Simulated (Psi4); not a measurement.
# C2H7N (dimethylamine): MP2/cc-pVDZ

What is the energy change on altering one bond length of C2H7N (dimethylamine) at MP2/cc-pVDZ? 

Program for the calculation: Psi4 1.11.

2 further runs of the same task are left out: 2 set aside as unsound or not needed.

**What is known from experiment.**

Dimethylamine, (CH₃)₂NH: gas-phase measurements

Q: What are the shape and polarity of the free molecule?
A: A reference work gives a C–N bond length of 1.455 Å and a C–N–C angle of 111.5° [4]. The compiled total dipole moment is 1.03 D [3].

Q: How high is the barrier to inversion at nitrogen?
A: Microwave spectroscopy gives 4.4 ± 1.1 kcal/mol [2]. The uncertainty is a quarter of the barrier, so the value tests a calculation only coarsely.

Q: What are the thermochemical values of the gas?
A: At 298.15 K the compiled enthalpy of formation from the elements is −4.41 kcal/mol, and the standard entropy is 65.24 cal/(mol K) [1].

Q: How strongly are the N–H hydrogen and an added proton bound?
A: The compiled N–H bond dissociation enthalpy is 382.8 ± 8.4 kJ/mol at 298 K [6]. This is an older value, and later work puts it about 13 kJ/mol higher. The compiled proton affinity, for protonation at nitrogen, is 922.6 kJ/mol [7]; it rests on an older scale, and the modern evaluated value is about 7 kJ/mol higher. Zero-point energy lowers both quantities relative to purely electronic energy differences, by roughly 30 to 40 kJ/mol.

Q: What is known of the dimer?
A: In photoionization of neutral clusters, the protonated monomer appears from the dimer at 8.1 eV [5]. This is an ion-yield threshold, not the ionization energy of the single molecule.

Sources

[1] a printed reference work, on physical properties and handling of methylamines
[2] a printed reference work, on pyramidal nitrogen inversion barriers and tunneling splittings
[3] a printed reference work, on electric dipole moments of carbon-containing molecules
[4] a printed reference work, on structures of covalent nitrogen compounds and metal amides
[5] a printed reference work, on photoionization of ammonia and alkylamine clusters
[6] a printed reference work, on bond dissociation energies of polyatomic molecules
[7] a printed reference work, on basicity and complexation of saturated heterocycles

This is context; the session makes no direct comparison.

## 1. Starting point

C2H7N has 10 atoms, charge 0, and is taken as a singlet. As SMILES, `CNC`. Geometry: relaxed at PBE0-D4/def2-TZVP.

Bond lengths: C1–N2 1.445 Å, N2–C3 1.445 Å, C1–H4 1.092 Å, C1–H5 1.094 Å, C1–H6 1.104 Å, N2–H7 1.011 Å, C3–H8 1.094 Å, C3–H9 1.092 Å, C3–H10 1.104 Å. Some angles: C1–N2–C3 112.8°, C1–N2–H7 109.8°, C3–N2–H7 109.8°, N2–C1–H4 110.0°, N2–C1–H5 109.4°, N2–C1–H6 114.0°, N2–C3–H8 109.4°, N2–C3–H9 110.0°, N2–C3–H10 114.0°, H4–C1–H5 107.5°.

## 2. The energy at MP2/cc-pVDZ

Input file job.py:

```python
import psi4

psi4.set_memory(1600000000)
psi4.set_num_threads(1)
psi4.set_output_file('psi4.out', False)

mol = psi4.geometry("""
C     -1.61892837     0.76968545    -1.41502692
N     -0.86908504    -0.32956824     0.96848464
C      1.78730297    -0.95223299     1.05541204
H     -3.61051073     1.30485589    -1.34926445
H     -1.39972014    -0.63268031    -2.91868200
H     -0.50720249     2.44738430    -1.96323647
H     -1.30221027     0.86341587     2.39730656
H      2.18886977    -2.44681739    -0.31577324
H      2.28165532    -1.67373043     2.92435118
H      3.04945105     0.64949887     0.61642866
units bohr
symmetry c1
no_reorient
no_com
""")

psi4.set_options(dict(puream=True, e_convergence=1e-09, d_convergence=1e-08, scf_type='pk', num_frozen_docc=3, mp2_type='conv'))

e, wfn = psi4.energy('mp2/cc-pVDZ', return_wfn=True)
print(f'mp2/cc-pVDZ energy: {e:.10f} Eh')
```

Command:

```sh
$ python job.py
```

psi4.out, cut to the lines that bear on the results:

```text
[...]
  Running in c1 symmetry.
[...]
  Nuclear repulsion =   84.520059226604715
[...]
  Multiplicity = 1
[...]
  Nalpha       = 13
  Nbeta        = 13
[...]
    Number of basis functions: 77
[...]
   @RHF iter   1:  -134.15846881404153   -4.82215e-01   4.91826e-03 DIIS/ADIIS
[...]
   @RHF iter  11:  -134.25136303291265   -2.75691e-12   3.47496e-09 DIIS
[...]
    Orbital Energies [Eh]
    ---------------------
    Doubly Occupied:
       1A    -15.537178     2A    -11.244179     3A    -11.244162
       4A     -1.199409     5A     -0.943982     6A     -0.849319
       7A     -0.658299     8A     -0.609423     9A     -0.588742
      10A     -0.532973    11A     -0.506214    12A     -0.502533
      13A     -0.362199
[...]
  @RHF Final Energy:  -134.25136303291265
   => Energetics <=
    Nuclear Repulsion Energy =             84.5200592266047153
    One-Electron Energy =                -347.9856216931651716
    Two-Electron Energy =                 129.2141994336478206
    Total Energy =                       -134.2513630329126499
[...]
 Multipole Moments:
 ------------------------------------------------------------------------------------
     Multipole            Electronic (a.u.)      Nuclear  (a.u.)        Total (a.u.)
 ------------------------------------------------------------------------------------
 L = 1.  Multiply by 2.5417464519 to convert [e a0] to [Debye]
 Dipole X            :          4.5332691           -4.3730152            0.1602539
 Dipole Y            :          3.2432945           -2.8903361            0.3529584
 Dipole Z            :         -3.9878180            4.0128334            0.0250154
 Magnitude           :                                                    0.3884414
[...]
	SCS-MP2 Total Energy (a.u.)        :  -134.72004432793375
	SOS-MP2 Total Energy (a.u.)        :  -134.68474092693577
	SCSN-MP2 Total Energy (a.u.)       :  -134.43776499018196
[...]
	SOS-PI-MP2 Total Energy (a.u.)     :  -134.75697057593965
[...]
	MP2 Total Energy (a.u.)            :  -134.71842148092585
[...]
```

The script printed:

```text
mp2/cc-pVDZ energy: -134.7184214809 Eh
```

It took 7.5 s on 1 thread of Intel Xeon Platinum 8259CL at 2.50GHz (Skylake/Cascade Lake), shared host; peak memory 0.35 GiB.

## 3. The distorted shape, same level

Input file job.py:

```python
import psi4

psi4.set_memory('1600 MB')
psi4.set_num_threads(1)
psi4.set_output_file('output.dat', False)

m = psi4.geometry("""
0 1
C     -1.190667    -0.016522    -0.632644
N     -0.793867    -0.598222     0.628656
C      0.611833    -0.927722     0.674656
H     -2.244567     0.266678    -0.597844
H     -1.074667    -0.758622    -1.428344
H     -0.602367     0.871278    -0.922744
H     -1.023067     0.033078     1.384756
H      0.824333    -1.718622    -0.050944
H      0.873433    -1.309522     1.663656
H      1.613700     0.343700     0.326200
symmetry c1
no_reorient
no_com
""")

psi4.set_options({
    'basis': 'cc-pVDZ',
    'puream': True,
    'e_convergence': 1e-09,
    'd_convergence': 1e-08,
    'scf_type': 'pk',
    'num_frozen_docc': 3,
    'mp2_type': 'conv',
})

energy_value = psi4.energy("mp2", molecule=m)
print(f'mp2 energy: {energy_value:.10f} Eh')
```

Command:

```sh
$ python job.py
```

output.dat, cut to the lines that bear on the results:

```text
[...]
  Running in c1 symmetry.
[...]
  Nuclear repulsion =   82.958144709414697
[...]
  Multiplicity = 1
[...]
  Nalpha       = 13
  Nbeta        = 13
[...]
    Number of basis functions: 77
[...]
   @RHF iter   1:  -134.07647806379623   -6.62641e-01   4.81982e-03 ADIIS/DIIS
[...]
   @RHF iter  12:  -134.17533553713093   -1.30740e-12   2.81152e-09 DIIS
[...]
    Orbital Energies [Eh]
    ---------------------
    Doubly Occupied:
       1A    -15.563049     2A    -11.301279     3A    -11.251707
       4A     -1.214812     5A     -0.944828     6A     -0.846541
       7A     -0.670152     8A     -0.611092     9A     -0.583338
      10A     -0.526291    11A     -0.518359    12A     -0.466494
      13A     -0.349975
[...]
  @RHF Final Energy:  -134.17533553713093
   => Energetics <=
    Nuclear Repulsion Energy =             82.9581447094146966
    One-Electron Energy =                -344.5711275067683346
    Two-Electron Energy =                 127.4376472602227324
    Total Energy =                       -134.1753355371309340
[...]
 Multipole Moments:
 ------------------------------------------------------------------------------------
     Multipole            Electronic (a.u.)      Nuclear  (a.u.)        Total (a.u.)
 ------------------------------------------------------------------------------------
 L = 1.  Multiply by 2.5417464519 to convert [e a0] to [Debye]
 Dipole X            :         19.8927830          -20.1506694           -0.2578863
 Dipole Y            :         22.9478922          -22.9130238            0.0348685
 Dipole Z            :         -9.4169644            9.5004091            0.0834447
 Magnitude           :                                                    0.2732841
[...]
	SCS-MP2 Total Energy (a.u.)        :  -134.65368797534796
	SOS-MP2 Total Energy (a.u.)        :  -134.61803963607451
	SCSN-MP2 Total Energy (a.u.)       :  -134.36355876849461
[...]
	SOS-PI-MP2 Total Energy (a.u.)     :  -134.69182365256509
[...]
	MP2 Total Energy (a.u.)            :  -134.65120063740420
[...]
```

On the terminal:

```text
mp2 energy: -134.6512006374 Eh
```

Wall time 6.9 s (1 thread of Intel Xeon Platinum 8259CL at 2.50GHz (Skylake/Cascade Lake), shared host); peak memory 0.33 GiB.

## 4. Results

At MP2/cc-pVDZ, 3 core orbitals frozen:

| quantity | value |
| --- | --- |
| first shape: total energy | -134.71842 Eh |
| first shape: HOMO energy (Hartree–Fock orbitals) | -9.86 eV |
| first shape: LUMO energy (Hartree–Fock orbitals) | 5.01 eV |
| first shape: HOMO–LUMO gap (Hartree–Fock orbitals) | 14.86 eV |
| first shape: correlation energy (3 core orbitals frozen) | -467.1 mEh |
| distorted shape: total energy | -134.65120 Eh |
| distorted shape: HOMO energy (Hartree–Fock orbitals) | -9.52 eV |
| distorted shape: LUMO energy (Hartree–Fock orbitals) | 4.10 eV |
| distorted shape: HOMO–LUMO gap (Hartree–Fock orbitals) | 13.62 eV |
| distorted shape: correlation energy (3 core orbitals frozen) | -475.9 mEh |
| energy change with the C3–H10 bond stretched from 1.104 to 1.656 Å | 1.829 eV |

With the C3–H10 bond stretched from 1.104 to 1.656 Å the energy rises by 1.83 eV (42 kcal/mol). The first shape isn't relaxed at this level, so the change isn't measured from a minimum.
